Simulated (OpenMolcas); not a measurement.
# A workflow on NClO (nitrosyl chloride)

We compute a single-point energy (HF/ANO-S-MB), then a single-point energy (CASSCF(4,4)/ANO-S-VDZ), then the energy (CASPT2(4,4)/ANO-S-VDZ) of NClO (nitrosyl chloride). 

The results are computed with OpenMolcas 26.06.

**Experimental background.**

Nitrosyl chloride is a bent triatomic molecule in which nitrogen is the central atom, bonded to oxygen and to chlorine. The properties below refer to the gas and are compiled values from reference works.

The Cl–N–O angle is 113.3° in the r0 structure, which is an effective geometry for the ground vibrational level [6]. The rotational constants of that level are A0 = 2.849 cm⁻¹, B0 = 0.191 cm⁻¹ and C0 = 0.179 cm⁻¹ [6]. Since B0 and C0 differ by only 0.012 cm⁻¹ while A0 is some fifteen times larger, the molecule is a near-prolate asymmetric top. Its total dipole moment is 1.9 D [5], and its first ionisation energy is 10.87 ± 0.01 eV [4].

The enthalpy of formation of the gas from the elements is 51.71 kJ/mol at 298.15 K [1]; a second work lists the standard value as 51.7 kJ/mol [3]. For the ideal gas at 0 K it is 12.83 ± 0.2 kcal/mol [2], or about 54 kJ/mol. The difference of about 2 kJ/mol between the two temperatures is in line with the heat contents involved, as the elements together take up slightly more heat on warming than the compound does. Zero-point motion makes the 0 K enthalpy higher, by roughly 0.7 kcal/mol, than the static energy difference between the molecule and its elements.

Sources

[1] a printed reference work, on standard thermodynamic data of inorganic substances
[2] a printed reference work, on enthalpies of formation of small gas molecules
[3] a printed reference work, on standard thermodynamic properties of inorganic substances
[4] a printed reference work, on gas-phase ionization energies and ion thermochemistry of chlorine compounds
[5] a printed reference work, on dielectric and surface properties of inorganic substances
[6] a printed reference work, on rotational constants and geometry of small molecules

This is context; the session makes no direct comparison.

### Step 1. The system as given

NClO has 3 atoms, charge 0, and is taken as a singlet. As SMILES, `O=NCl`. Geometry: relaxed at GFN2-xTB.

Bond lengths: O1–N2 1.163 Å, N2–Cl3 1.793 Å. Angles: O1–N2–Cl3 115.6°.

### Step 2. The energy at HF/ANO-S-MB (run 1)

Contents of geom.xyz:

```xyz
3

O      0.995450    -0.326040     0.512650
N      0.005860    -0.551390    -0.056070
Cl    -1.001310     0.877440    -0.456580
```

Contents of step1.inp:

```
* ClNO Hartree-Fock
>>> EXPORT MOLCAS_PRINT=2

&GATEWAY
 Coord = geom.xyz
 Basis = ANO-S-MB
 Group = NoSym

&SEWARD

&SCF
 PrOrbitals = 0
```

On the command line:

```console
$ export MOLCAS_MEM=1860
$ pymolcas step1.inp > step1.log
```

Log:

```text
--- Start Module: gateway ---
[...]
--- Stop Module: gateway /rc=_RC_ALL_IS_WELL_ ---
--- Start Module: seward ---
[...]
      Basis functions           19
--- Stop Module: seward /rc=_RC_ALL_IS_WELL_ ---
--- Start Module: scf ---
[...]
       Convergence after  13 Iterations
[...]
::    Total SCF energy                               -588.4665961782
[...]
      Total spin, S                                     0.0000000000
[...]
      Total electronic charge=   32.000000
      Total            charge=   -0.000000
[...]
      Dipole Moment (debye):
      Origin of the operator (angstrom)=   -0.2926    0.2732   -0.1316
                   X= -1.8001E-01               Y=  3.3834E-01               Z= -6.2661E-02           Total=  3.8833E-01
      Quadrupole Moment (debye*angstrom):
[...]
--- Stop Module: scf /rc=_RC_ALL_IS_WELL_ ---
[...]
```

Wall time 1.8 s (1 thread of Intel Xeon Platinum 8488C (Sapphire Rapids), shared host); peak memory 0.37 GiB.

### Step 3. A single-point energy at CASSCF(4,4)/ANO-S-VDZ (RICD fitting) (run 2)

geom.xyz is that of step 2.

Contents of step2.input:

```
* ClNO CASSCF

&GATEWAY
  Coord=geom.xyz
  Basis=ANO-S-MB
  Group=NoSym

&SEWARD

&RASSCF
  FileOrb=$CurrDir/step1.ScfOrb
  Alter=3
  1 12 15
  1 13 16
  1 18 19
  Spin=1
  Nactel=4 0 0
  Inactive=14
  Ras2=4
  OrbListing=Nothing
>>> COPY $Project.RunFile RUNFIL1
>>> COPY $Project.RasOrb INPORB

&GATEWAY
  Coord=geom.xyz
  Basis=ANO-S-VDZ
  Group=NoSym
  RICD

&SEWARD
>>> COPY $Project.RunFile RUNFIL2

&EXPBAS

&RASSCF
  FileOrb=$Project.ExpOrb
  Spin=1
  Nactel=4 0 0
  Inactive=14
  Ras2=4
  OrbListing=Nothing
```

On the command line:

```console
$ export MOLCAS_MEM=1860
$ pymolcas step2.input > step2.log
```

Log:

```text
--- Start Module: gateway ---
[...]
--- Stop Module: gateway /rc=_RC_ALL_IS_WELL_ ---
[...]
      Basis functions           19
[...]
      Number of active orbitals                  4
[...]
      Spin quantum number                      0.0
[...]
      Active orbitals                            4
[...]
      Number of CSFs                            20
[...]
      Number of root(s) required                 1
[...]
      Convergence after 13 iterations
[...]
      printout of CI-coefficients larger than  0.05 for root  1
      energy=    -588.547257
      conf/sym  1111     Coeff  Weight
             1  2200  -0.97096 0.94277
             6  2020   0.19955 0.03982
            10  udud   0.08145 0.00663
            14  0202   0.06148 0.00378
            15  uudd   0.07730 0.00597
      Natural orbitals and occupation numbers for root  1
      sym 1:   1.978291   1.905940   0.093872   0.021897
      ************************************************************************************************************************
      *                                                    Final results                                                     *
[...]
::    RASSCF root number  1 Total energy:   -588.54725664
[...]
      Basis functions           31
[...]
--- Start Module: expbas ---
[...]
--- Stop Module: expbas /rc=_RC_ALL_IS_WELL_ ---
--- Start Module: rasscf ---
[...]
      Convergence after 16 iterations
[...]
      Natural orbitals and occupation numbers for root  1
      sym 1:   1.973341   1.907046   0.092905   0.026707
      ************************************************************************************************************************
      *                                                    Final results                                                     *
[...]
::    RASSCF root number  1 Total energy:   -588.71288386
[...]
      Total electronic charge=   32.000000
      Total            charge=   -0.000000
[...]
      Dipole Moment (debye):
      Origin of the operator (angstrom)=   -0.2926    0.2732   -0.1316
                   X=  6.8394E-01               Y= -4.7173E-01               Z=  3.2559E-01           Total=  8.9236E-01
      Quadrupole Moment (debye*angstrom):
[...]
--- Stop Module: rasscf /rc=_RC_ALL_IS_WELL_ ---
[...]
```

It took 4.2 s on 1 thread of Intel Xeon Platinum 8488C (Sapphire Rapids), shared host; peak memory 0.37 GiB.

### Step 4. A single-point energy at CASPT2(4,4)/ANO-S-VDZ (RICD fitting, ipea shift 0.25 Eh, pt2 variant SS) (run 3)

geom.xyz is that of step 3.

Contents of step3.input:

```
* ClNO CASPT2

&gateway
 coord=geom.xyz
 basis=ANO-S-VDZ
 group=NoSym
 ricd

&seward

&rasscf
 fileorb=$CurrDir/step2.RasOrb
 spin=1
 nactel=4 0 0
 inactive=14
 ras2=4
 orblisting=Nothing

&caspt2
 imaginary=0.2
```

On the command line:

```console
$ export MOLCAS_MEM=1860
$ pymolcas step3.input > step3.log
```

Log:

```text
--- Start Module: gateway ---
[...]
--- Stop Module: gateway /rc=_RC_ALL_IS_WELL_ ---
[...]
      Basis functions           31
[...]
--- Start Module: rasscf ---
[...]
      Number of active orbitals                  4
[...]
      Spin quantum number                      0.0
[...]
      Active orbitals                            4
[...]
      Number of CSFs                            20
[...]
      Number of root(s) required                 1
[...]
      Convergence after  4 iterations
[...]
      printout of CI-coefficients larger than  0.05 for root  1
      energy=    -588.712884
      conf/sym  1111     Coeff  Weight
             1  2200  -0.97007 0.94104
             6  2020   0.19549 0.03822
            10  udud   0.08798 0.00774
            14  0202   0.07157 0.00512
            15  uudd   0.08138 0.00662
      Natural orbitals and occupation numbers for root  1
      sym 1:   1.973341   1.907046   0.092905   0.026707
      ************************************************************************************************************************
      *                                                    Final results                                                     *
[...]
::    RASSCF root number  1 Total energy:   -588.71288386
[...]
      Total electronic charge=   32.000000
      Total            charge=   -0.000000
[...]
      Dipole Moment (debye):
      Origin of the operator (angstrom)=   -0.2926    0.2732   -0.1316
                   X=  6.8393E-01               Y= -4.7173E-01               Z=  3.2558E-01           Total=  8.9235E-01
      Quadrupole Moment (debye*angstrom):
[...]
--- Stop Module: rasscf /rc=_RC_ALL_IS_WELL_ ---
--- Start Module: caspt2 ---
[...]
      E2 (Variational):          -0.1770178706
      Total energy:            -588.8899017282
[...]
      Reference weight:           0.92721
[...]
::    CASPT2 Root  1     Total energy:   -588.88990173
[...]
--- Stop Module: caspt2 /rc=_RC_ALL_IS_WELL_ ---
[...]
```

Run time: 2 s. Hardware: 1 thread of Intel Xeon Platinum 8488C (Sapphire Rapids), shared host; peak memory 0.08 GiB.

### Step 5. What came out

| quantity | value |
| --- | --- |
| run 1, HF/ANO-S-MB: total energy | -588.46660 Eh |
| run 1, HF/ANO-S-MB: dipole moment | 0.39 D |
| run 1, HF/ANO-S-MB: HOMO energy | -13.32 eV |
| run 1, HF/ANO-S-MB: LUMO energy | 0.17 eV |
| run 1, HF/ANO-S-MB: HOMO–LUMO gap | 13.49 eV |
| run 2, CASSCF(4,4)/ANO-S-VDZ: total energy | -588.71288 Eh |
| run 2, CASSCF(4,4)/ANO-S-VDZ: dipole moment (CASSCF density) | 0.89 D |
| run 3, CASPT2(4,4)/ANO-S-VDZ: total energy | -588.88990 Eh |
| run 3, CASPT2(4,4)/ANO-S-VDZ: dipole moment (CASSCF density) | 0.89 D |

In words: Mulliken charges (run 1, HF/ANO-S-MB) run from -0.15 on O1 to +0.09 on N2.
